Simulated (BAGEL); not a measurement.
**Cl2 (chlorine) at PBE0/aug-cc-pVTZ (density fitting with cc-pvqz-jkfit)**

What is the energy change on altering one bond length of Cl2 (chlorine) at PBE0/aug-cc-pVTZ (density fitting with cc-pvqz-jkfit)? 

The results are computed with BAGEL 1.2.2.

8 further runs of the same task are left out: 8 set aside as unsound or not needed.

**What is known from experiment.**

Molecular chlorine, $\mathrm{Cl_2}$: measured properties

Chlorine is a diatomic gas under ordinary conditions. The values below are compiled ones from reference works and describe the gaseous molecule.

Spectroscopy gives an equilibrium bond length of $0.1989\ \mathrm{nm}$ [7]. Another compilation has $1.99\ \text{Å}$ [2], and an old value from band spectra is $1.98\ \text{Å}$ [8]. The harmonic constant of the stretching vibration is listed as $559.7\ \mathrm{cm^{-1}}$ [2]. An older spectroscopic value of $564.9\ \mathrm{cm^{-1}}$ [7] is doubtful, since it lies above the usual harmonic constant of about $560\ \mathrm{cm^{-1}}$, and the observed fundamental is lower still.

The spectroscopic dissociation energy $D_0$ is $2.481\ \mathrm{eV}$ [7]. The bond dissociation energy at $298\ \mathrm{K}$, from thermochemical data, is $58.2\ \mathrm{kcal/mol}$ [5], or about $2.5\ \mathrm{eV}$; the same figure is also tabulated simply as the bond energy [6]. The value at $298\ \mathrm{K}$ is expected to exceed $D_0$ by about $0.04\ \mathrm{eV}$, because it includes the thermal enthalpy of the atoms and the molecule. A static calculation without spin-orbit coupling should give a well deeper than $D_0$ by roughly $0.1\ \mathrm{eV}$, about one third of it from zero-point energy and the rest from the spin-orbit lowering of the two free atoms.

The first ionization energy is given as $11.48 \pm 0.01\ \mathrm{eV}$ [1] and as $11.50\ \mathrm{eV}$ [2]. For the electron affinity there are two older values, $2.44\ \mathrm{eV}$ [13] and $2.5\ \mathrm{eV}$ [12]. Both are close to the accepted adiabatic affinity of about $2.4\ \mathrm{eV}$; the vertical affinity is much smaller, as the bond lengthens considerably in the anion.

The mean polarizability volume is $4.50\ \text{Å}^3$ from molar refraction [11]. Other compiled values are $4.6 \times 10^{-30}\ \mathrm{m^3}$ [10] and an older $46.1 \times 10^{-25}\ \mathrm{cm^3}$ [9], which agree with each other at about $4.6\ \text{Å}^3$.

The molar heat capacity of the gas at constant pressure is $34.13\ \mathrm{J\,K^{-1}\,mol^{-1}}$ at $288.15\ \mathrm{K}$ and $1\ \mathrm{atm}$ [4]. At constant volume it is $6.01\ \mathrm{cal\,K^{-1}\,mol^{-1}}$ at room temperature [3], slightly below the usual value of roughly $6.1$ in the same unit.

Sources

[1] a printed reference work, on ionization potentials of molecular species
[2] a printed reference work, on atomic polarizabilities and spectroscopic constants of diatomic molecules
[3] a printed reference work, on kinetic theory and specific heats of gases
[4] a printed reference work, on heat capacities of gases and energy equipartition
[5] a printed reference work, on bond dissociation energies of gaseous molecules
[6] a printed reference work, on lone pairs, electronegativity and diatomic bond energies
[7] a printed reference work, on molecular spectroscopy data for small molecules
[8] a printed reference work, on interatomic potentials and constants of diatomic molecules
[9] a printed reference work, on high-pressure gas chromatography with supercritical mobile phases
[10] a printed reference work, on induced dipole interactions and molecular polarizabilities
[11] a printed reference work, on dipole moments and polarizabilities of small molecules
[12] a printed reference work, on ionization and excitation processes in gas plasmas
[13] a printed reference work, on molecular dipole moments, polarizabilities and electron affinities

The runs below aren't set against these values.

## (1) The molecule

The species is Cl2 (2 atoms), meant as a singlet with charge 0. SMILES: `ClCl`. The shape is that of a PBE0-D4/def2-TZVP optimisation.

Bond lengths: Cl1–Cl2 1.982 Å.

## (2) A single-point energy at PBE0/aug-cc-pVTZ (density fitting with cc-pvqz-jkfit)

Contents of job.json:

```json
{ "bagel": [

{
  "title": "molecule",
  "basis": "aug-cc-pvtz.json",
  "df_basis": "cc-pvqz-jkfit",
  "angstrom": true,
  "geometry": [
    { "atom": "Cl", "xyz": [       0.845690,      -0.281600,       0.433600 ] },
    { "atom": "Cl", "xyz": [      -0.845690,       0.281600,      -0.433600 ] }
  ]
},

{
  "title": "ks",
  "xc_func": "pbe0"
},

{
  "title": "print",
  "file": "orbitals.molden",
  "orbitals": true
}

]}
```

The basis set aug-cc-pVTZ is read from a file made from the Basis Set Exchange's data (not shown).

Launch:

```sh
$ BAGEL_NUM_THREADS=1 BAGEL job.json > job.out
```

The program printed:

```text
* using 1 threads per process

  ===============================================================
  ===============================================================

  *** Geometry ***

  { "atom" : "Cl", "xyz" : [      1.598122,     -0.532147,      0.819385 ] },
  { "atom" : "Cl", "xyz" : [     -1.598122,      0.532147,     -0.819385 ] },

  Number of auxiliary basis functions:      296

  Since a DF basis is specified, we compute 2- and 3-index integrals:
    o Being stored without compression. Storage requirement is 0.024 GB

  Number of basis functions:      100
  Number of electrons      :       34

    * METHOD: MOLECULE                             0.10

  *** Kohn-Sham DFT ***

    * Removing 1764 points whose weight is below 1.00e-10
    * Grid points: 28048

  === Nuclear Repulsion ===
    77.1441325765

       - DIIS with orbital gradients will be used.

  === KS iteration (pbe0 / aug-cc-pvtz.json) ===
      0       -891.41061734          0.10433186           0.13
      1       -900.98617916          0.13092614           0.11
      2       -913.37671037          0.10789264           0.11
      3       -919.64250532          0.02720762           0.11
      4       -920.07567993          0.00876634           0.10
      5       -920.10380667          0.00098343           0.11
      6       -920.10413765          0.00006504           0.15
      7       -920.10413894          0.00000829           0.11
      8       -920.10413896          0.00000036           0.11
      9       -920.10413896          0.00000007           0.10
     10       -920.10413896          0.00000000           0.10
    * SCF iteration converged.

    * Permanent dipole moment:
           (   -0.000000,     0.000000,    -0.000000) a.u.

    * METHOD: KS                                   1.39

    * METHOD: PRINT                                0.02

  ===============================================================
```

Run time: 1.8 s. Hardware: 1 thread of Arm Neoverse V2, shared host; peak memory 0.17 GiB.

## (3) The distorted shape, same level

Contents of calc.json:

```json
{ "bagel": [

{
  "title": "molecule",
  "basis": "aug-cc-pvtz.json",
  "df_basis": "cc-pvqz-jkfit",
  "angstrom": true,
  "geometry": [
    { "atom": "Cl", "xyz": [       1.099410,      -0.366084,       0.563687 ] },
    { "atom": "Cl", "xyz": [      -0.845690,       0.281600,      -0.433600 ] }
  ]
},

{ "title": "ks", "xc_func": "pbe0" },

{ "title": "print", "file": "orbitals.molden", "orbitals": true }

]}
```

The basis set aug-cc-pVTZ is read from a file made from the Basis Set Exchange's data (not shown).

Launch:

```sh
$ BAGEL_NUM_THREADS=1 BAGEL calc.json > calc.out
```

The program printed:

```text
* using 1 threads per process

  ===============================================================
  ===============================================================

  *** Geometry ***

  { "atom" : "Cl", "xyz" : [      2.077584,     -0.691798,      1.065214 ] },
  { "atom" : "Cl", "xyz" : [     -1.598122,      0.532147,     -0.819385 ] },

  Number of auxiliary basis functions:      296

  Since a DF basis is specified, we compute 2- and 3-index integrals:
    o Being stored without compression. Storage requirement is 0.024 GB

  Number of basis functions:      100
  Number of electrons      :       34

    * METHOD: MOLECULE                             0.09

  *** Kohn-Sham DFT ***

    * Removing 1580 points whose weight is below 1.00e-10
    * Grid points: 28232

  === Nuclear Repulsion ===
    67.0814045160

       - DIIS with orbital gradients will be used.

  === KS iteration (pbe0 / aug-cc-pvtz.json) ===
      0       -892.31606117          0.09350294           0.11
      1       -902.41036793          0.12464098           0.10
      2       -914.53734024          0.08903936           0.10
      3       -919.75307716          0.02622989           0.11
      4       -920.04874711          0.00938568           0.12
      5       -920.08240344          0.00118300           0.12
      6       -920.08291050          0.00014431           0.13
      7       -920.08291733          0.00000528           0.13
      8       -920.08291734          0.00000032           0.09
      9       -920.08291734          0.00000005           0.09
     10       -920.08291734          0.00000001           0.09
    * SCF iteration converged.

    * Permanent dipole moment:
           (   -0.000000,     0.000000,    -0.000000) a.u.

    * METHOD: KS                                   1.31

    * METHOD: PRINT                                0.02

  ===============================================================
```

Wall time 1.7 s (1 thread of Arm Neoverse V2, shared host); peak memory 0.17 GiB.

## (4) What came out

Level: PBE0/aug-cc-pVTZ (density fitting with cc-pvqz-jkfit).

| quantity | value |
| --- | --- |
| first shape: total energy | -920.10414 Eh |
| first shape: dipole moment | 0.00 D |
| first shape: HOMO energy | -8.72 eV |
| first shape: LUMO energy | -3.09 eV |
| first shape: HOMO–LUMO gap | 5.63 eV |
| distorted shape: total energy | -920.08292 Eh |
| distorted shape: dipole moment | 0.00 D |
| distorted shape: HOMO energy | -9.29 eV |
| distorted shape: LUMO energy | -5.24 eV |
| distorted shape: HOMO–LUMO gap | 4.05 eV |
| energy change with the Cl1–Cl2 bond stretched from 1.982 to 2.280 Å | 0.577 eV |

What this shows: With the Cl1–Cl2 bond stretched from 1.982 to 2.280 Å the energy rises by 0.58 eV (55.7 kJ/mol).
